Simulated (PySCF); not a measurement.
# GeH₄: NMR shieldings, spin-spin couplings, relativistic core levels, part 2 of 2

PySCF 2.14.0. Atoms count from 0. The steps go on from the part before.

## 9. NMR shieldings: PBE0/pcJ-1 Ge:dyall-v2z, spin-free

The job: settings as JSON, then the geometry in Å.

```
{"job": {"kind": "hnmr", "xc": "PBE0", "basis": {"default": "pcJ-1", "Ge": "dyall-v2z"}, "rel": "sf", "two": true}, "charge": 0, "multiplicity": 1}
Ge     0.072252     0.224090    -0.171857
H     -0.567639    -0.652652    -1.260070
H      0.622858    -0.672024     0.949102
H     -0.986123     1.176079     0.408207
H      1.219138     1.044893    -0.782757
```

With the program's defaults for keys left out, this is: PBE0/pcJ-1 Ge:dyall-v2z GIAO NMR shielding, X2C without spin-orbit coupling but with the spin-dependent field terms, Gaussian nuclei, gas phase.

Log:

```text
spin-free SCF
coarse grid: 17304 points
cycle   1  E = -2100.9442625257  dE = -2.566e-01  |g| = 3.731e-01  |ddm| = 1.465e+00
cycle   2  E = -2100.9398361368  dE =  4.426e-03  |g| = 4.962e-01  |ddm| = 1.971e-01
cycle   3  E = -2100.9511780900  dE = -1.134e-02  |g| = 1.341e-02  |ddm| = 1.026e-01
cycle   4  E = -2100.9511826267  dE = -4.537e-06  |g| = 5.160e-03  |ddm| = 7.691e-03
cycle   5  E = -2100.9511849283  dE = -2.302e-06  |g| = 5.452e-04  |ddm| = 3.152e-03
final grid: 34528 points
cycle   6  E = -2100.9513048238  dE = -6.733e-08  |g| = 9.882e-04  |ddm| = 1.025e-03
cycle   7  E = -2100.9513047856  dE =  3.817e-08  |g| = 1.369e-03  |ddm| = 8.243e-04
cycle   8  E = -2100.9513048878  dE = -1.022e-07  |g| = 5.837e-05  |ddm| = 3.532e-04
cycle   9  E = -2100.9513048881  dE = -3.342e-10  |g| = 3.670e-05  |ddm| = 8.543e-05
converged SCF energy = -2100.9513048881
two-component SCF
cycle   1  E = -2100.9513048882  dE = -2.101e+03  |FDS-SDF| = 3.670e-05
cycle   2  E = -2100.9513048882  dE = -2.592e-11  |FDS-SDF| = 5.626e-05
converged, E = -2100.9513048882

Field gradients (au) and densities at the nuclei (bohr^-3)
atom        Vxx        Vyy        Vzz        centre      nuclear mean
  0 Ge    -0.0003    -0.0014     0.0017      29253.656      29224.280
  1 H     -0.0680    -0.0681     0.1361          0.407          0.407
  2 H     -0.0680    -0.0680     0.1360          0.407          0.407
  3 H     -0.0680    -0.0680     0.1360          0.407          0.407
  4 H     -0.0681    -0.0681     0.1361          0.407          0.407
without picture change
  0 Ge                           0.0018                     45024.147

Core orbital energies (eV)
atom   shell        mean    spread
  0 Ge 1s       -11006.067   0.000
  0 Ge 2s        -1390.839   0.000
  0 Ge 3s         -176.264   0.000
  0 Ge 4s          -15.996   0.000
  0 Ge 2p1/2     -1214.191   0.000
  0 Ge 2p3/2     -1214.191   0.000
  0 Ge 3p1/2      -121.739   0.000
  0 Ge 3p3/2      -121.739   0.000
  0 Ge 3d3/2       -32.553   0.000
  0 Ge 3d5/2       -32.499   0.080

Shielding tensors (ppm)
atom      isotropic    diamagn.    paramagn.     s11        s22        s33       span
  0 Ge     1873.37     2648.78     -775.41    1873.10    1873.28    1873.73       0.62
  1 H        27.51       27.90       -0.39      22.05      22.05      38.44      16.38
  2 H        27.51       27.98       -0.46      22.05      22.05      38.43      16.38
  3 H        27.51       27.88       -0.37      22.05      22.05      38.43      16.38
  4 H        27.51       27.80       -0.28      22.05      22.05      38.44      16.38
```

Wall time 7.4 s (1 thread of Intel Xeon 6975P-C, shared host); peak memory 0.68 GiB.

## 10. Spin-spin couplings: PBE0/pcJ-1 Ge:dyall-v2z, spin-free

The job: settings as JSON, then the geometry in Å.

```
{"job": {"kind": "hj", "xc": "PBE0", "basis": {"default": "pcJ-1", "Ge": "dyall-v2z"}, "rel": "sf", "atoms": [0]}, "charge": 0, "multiplicity": 1}
Ge     0.072252     0.224090    -0.171857
H     -0.567639    -0.652652    -1.260070
H      0.622858    -0.672024     0.949102
H     -0.986123     1.176079     0.408207
H      1.219138     1.044893    -0.782757
```

With the program's defaults for keys left out, this is: PBE0/pcJ-1 Ge:dyall-v2z indirect spin-spin coupling, X2C without spin-orbit coupling, Gaussian nuclei, gas phase.

Log:

```text
spin-free SCF
coarse grid: 17304 points
cycle   1  E = -2100.9442625257  dE = -2.566e-01  |g| = 3.731e-01  |ddm| = 1.465e+00
cycle   2  E = -2100.9398361368  dE =  4.426e-03  |g| = 4.962e-01  |ddm| = 1.971e-01
cycle   3  E = -2100.9511780900  dE = -1.134e-02  |g| = 1.341e-02  |ddm| = 1.026e-01
cycle   4  E = -2100.9511826267  dE = -4.537e-06  |g| = 5.160e-03  |ddm| = 7.691e-03
cycle   5  E = -2100.9511849283  dE = -2.302e-06  |g| = 5.452e-04  |ddm| = 3.152e-03
final grid: 34528 points
cycle   6  E = -2100.9513048238  dE = -6.733e-08  |g| = 9.882e-04  |ddm| = 1.025e-03
cycle   7  E = -2100.9513047856  dE =  3.817e-08  |g| = 1.369e-03  |ddm| = 8.243e-04
cycle   8  E = -2100.9513048878  dE = -1.022e-07  |g| = 5.837e-05  |ddm| = 3.532e-04
cycle   9  E = -2100.9513048881  dE = -3.342e-10  |g| = 3.670e-05  |ddm| = 8.543e-05
converged SCF energy = -2100.9513048881
two-component SCF
cycle   1  E = -2100.9513048882  dE = -2.101e+03  |FDS-SDF| = 3.670e-05
cycle   2  E = -2100.9513048882  dE = -2.592e-11  |FDS-SDF| = 5.626e-05
converged, E = -2100.9513048882

Indirect spin-spin couplings
  i        j     bonds      J/Hz   K/1e19 T2/J   anisotropy/Hz
  0  73Ge   1   1H    1      -95.02      226.07       -15.3
  0  73Ge   2   1H    1      -94.93      225.87       -15.4
  0  73Ge   3   1H    1      -94.93      225.87       -15.4
  0  73Ge   4   1H    1      -95.03      226.10       -15.3
```

Run time: 5.9 s. Hardware: 1 thread of Intel Xeon 6975P-C, shared host; peak memory 0.55 GiB.

## 11. Shieldings side by side

```
                                                                       run     Ge0    H4    H3    H1    H2   time
                               step 3, PBE0/pcJ-1 Ge:dyall-v2z, spin–orbit  1868.2  27.8  27.8  27.8  27.8  9.3 s
                         step 6, PBE0/pcJ-1 Ge:dyall-v2z, non-relativistic  1671.9  27.7  27.7  27.7  27.7  3.3 s
                                step 8, PBE0/pcJ-1 Ge:dyall-v2z, spin-free  1676.8  27.5  27.5  27.5  27.5  3.6 s
step 9, PBE0/pcJ-1 Ge:dyall-v2z, spin-free with spin-dependent field terms  1873.4  27.5  27.5  27.5  27.5  7.4 s
```

## 12. What came out

This closing draws on all 2 parts.

| quantity | value |
| --- | --- |
| point group | Td |
| rotational constants (main isotopes) | 79.62, 79.60, 79.56 GHz |
| energy from spin-orbit coupling (step 3, PBE0/pcJ-1 Ge:dyall-v2z, spin–orbit) | -0.0430 Eh |
| shieldings (step 3, PBE0/pcJ-1 Ge:dyall-v2z, spin–orbit) | Ge0 1868.2, H1 27.8, H2 27.8, H3 27.8, H4 27.8 ppm |
| energy from spin-orbit coupling (step 4, PBE0/pcJ-1 Ge:dyall-v2z, spin–orbit) | -0.0430 Eh |
| largest reduced coupling (step 4, PBE0/pcJ-1 Ge:dyall-v2z, spin–orbit) | Ge0–H4: J = -94.3 Hz, K = 224·10¹⁹ T²/J |
| Ge0 2p3/2 binding energy (step 5, PBE0/pcJ-1 Ge:dyall-v2z, spin–orbit) | 1221.0 eV, 2p1/2 1252.7 eV |
| energy from spin-orbit coupling (step 5, PBE0/pcJ-1 Ge:dyall-v2z, spin–orbit) | -0.0430 Eh |
| shieldings (step 6, PBE0/pcJ-1 Ge:dyall-v2z, non-relativistic) | Ge0 1671.9, H1 27.7, H2 27.7, H3 27.7, H4 27.7 ppm |
| largest reduced coupling (step 7, PBE0/pcJ-1 Ge:dyall-v2z, non-relativistic) | Ge0–H4: J = -85.5 Hz, K = 203·10¹⁹ T²/J |
| shieldings (step 8, PBE0/pcJ-1 Ge:dyall-v2z, spin-free) | Ge0 1676.8, H1 27.5, H2 27.5, H3 27.5, H4 27.5 ppm |
| shieldings (step 9, PBE0/pcJ-1 Ge:dyall-v2z, spin-free with spin-dependent field terms) | Ge0 1873.4, H1 27.5, H2 27.5, H3 27.5, H4 27.5 ppm |
| largest reduced coupling (step 10, PBE0/pcJ-1 Ge:dyall-v2z, spin-free) | Ge0–H4: J = -95.0 Hz, K = 226·10¹⁹ T²/J |

What this shows: The optimisation took 3 steps and gained 0.165 eV; among the close pairs (by a distance rule), Ge0–H2 changed most, from 1.445 to 1.537 Å. Ge0 moves most between the runs, by 201 ppm; the labels say what changes from run to run.
